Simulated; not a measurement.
**KCl: a single point and what it writes**

The system is KCl, a borrowed structure type, volume estimated. Wanted, at the geometry given: its forces and stress, its levels, and how its atoms share the electrons.

All numbers below are computed with an electronic-structure code (DFT, PBE, no spin polarisation, plane waves, PAW).

**1. The cell**

It takes space group Fm-3m (No. 225, cubic). Conventional cell: a = 6.530 Å, b = 6.530 Å, c = 6.530 Å, α = 90.00°, β = 90.00°, γ = 90.00°. K (site symmetry m-3m) has 6 Cl at 3.27 Å as nearest neighbours. Around Cl (site symmetry m-3m) lie 6 K at 3.27 Å.

Symmetry-reduced, conventional setting; the input below types the cell that was run:

```cif
data_structure
_symmetry_space_group_name_H-M 'Fm-3m'
_symmetry_Int_Tables_number 225
_cell_length_a 6.5300
_cell_length_b 6.5300
_cell_length_c 6.5300
_cell_angle_alpha 90.000
_cell_angle_beta 90.000
_cell_angle_gamma 90.000
_cell_volume 278.45
loop_
_atom_site_label
_atom_site_type_symbol
_atom_site_symmetry_multiplicity
_atom_site_Wyckoff_symbol
_atom_site_fract_x
_atom_site_fract_y
_atom_site_fract_z
_atom_site_occupancy
K1 K 4 a 0.00000 0.00000 0.00000 1
Cl1 Cl 4 b 0.50000 0.00000 0.00000 1
```

Its first density is an earlier solution for the same cell, read from a checkpoint.

**2. The calculation**

Input file input.yaml:

```yaml
crystal:
  lattice:
    - [0.0, 3.265007, 3.265007]
    - [3.265007, 0.0, 3.265007]
    - [3.265007, 3.265007, 0.0]
  atoms:
    - { symbol: K, position: [0.0, 0.0, 0.0] }
    - { symbol: Cl, position: [0.5, 0.5, 0.5] }
  symmetry: { tolerance: 0.0003 }
kpoints:
  mp_grid: { grid: [7, 7, 7], shift: [0, 0, 0] }
  band_path:
    path:
      - [0.0, 0.0, 0.0]
      - [0.5, 0.0, 0.5]
      - [0.625, 0.25, 0.625]
      - [0.375, 0.375, 0.75]
      - [0.0, 0.0, 0.0]
      - [0.5, 0.5, 0.5]
      - [0.5, 0.25, 0.75]
      - [0.5, 0.0, 0.5]
    npoints: 8
magnetization:
  spin_polarized: false
scf:
  occupations: { method: fermi_dirac }
  lower_state_search: "off"
  max_iter: 200
hamiltonian:
  pseudopotentials: { kind: paw }
  xc: pbe
basis:
  ecutwfc: 420
  fft_grid_basis: typed
output:
  forces: true
  stress: true
  eigenvalues: true
  bader: true
  populations: true
  elf: true
  write_potential: true
  volumetric_format: npy
  dos:
    e_range: [-12, 8]
    de: 0.05
    projected: { site_lists: { Cl: [Cl], K: [K] } }
checkpoint:
  read: saved_state
```

Before running it: what results should come out? Wanted: largest force; pressure; gap; Bader charges.

The runs gave:

```
                                      quantity                value
                                 largest force           0.000 eV/Å
                                      pressure             -0.9 GPa
formation energy (elements from separate runs)        -1.99 eV/atom
                           gap (mesh and path)      4.83 eV, direct
                                 Bader charges  K +0.86, Cl -0.86 e
```

In words: There is a gap of 4.83 eV, direct at the points sampled; within 0.7 eV of the edges the states project mainly on Cl p (97 %) below and K s (80 %) and Cl s (13 %) above. Gaps from semilocal functionals tend to lie below the measured ones. K loses most charge (+0.86 e on average) and Cl gains most (-0.86 e). Against the elements' reference phases (K bcc, Cl2 molecule; separate runs with the same functional) the formation energy is -1.99 eV per atom, so it is bound against them, though other compounds may compete. At the density minimum between K and Cl (3.27 Å) the ELF is 0.04 and the density 0.07 e/Å³, a closed-shell (ionic or weak) contact.

Against the measured gap of KCl, 8.68 eV (a printed reference work, monograph), the calculated 4.83 eV is off by -44.4 %. The calculation is for zero temperature, without spin-orbit coupling, at a pressure of -0.9 GPa, and reads a Kohn-Sham gap on the points sampled.

**Sources of the measured values.**

A printed reference work, monograph reports, for a bulk crystal of KCl: band gap 8.68 eV.

Time and hardware: the run behind this (2 atoms in its input) took 6 s of wall time on one thread (processor not recorded). The program was a development build.
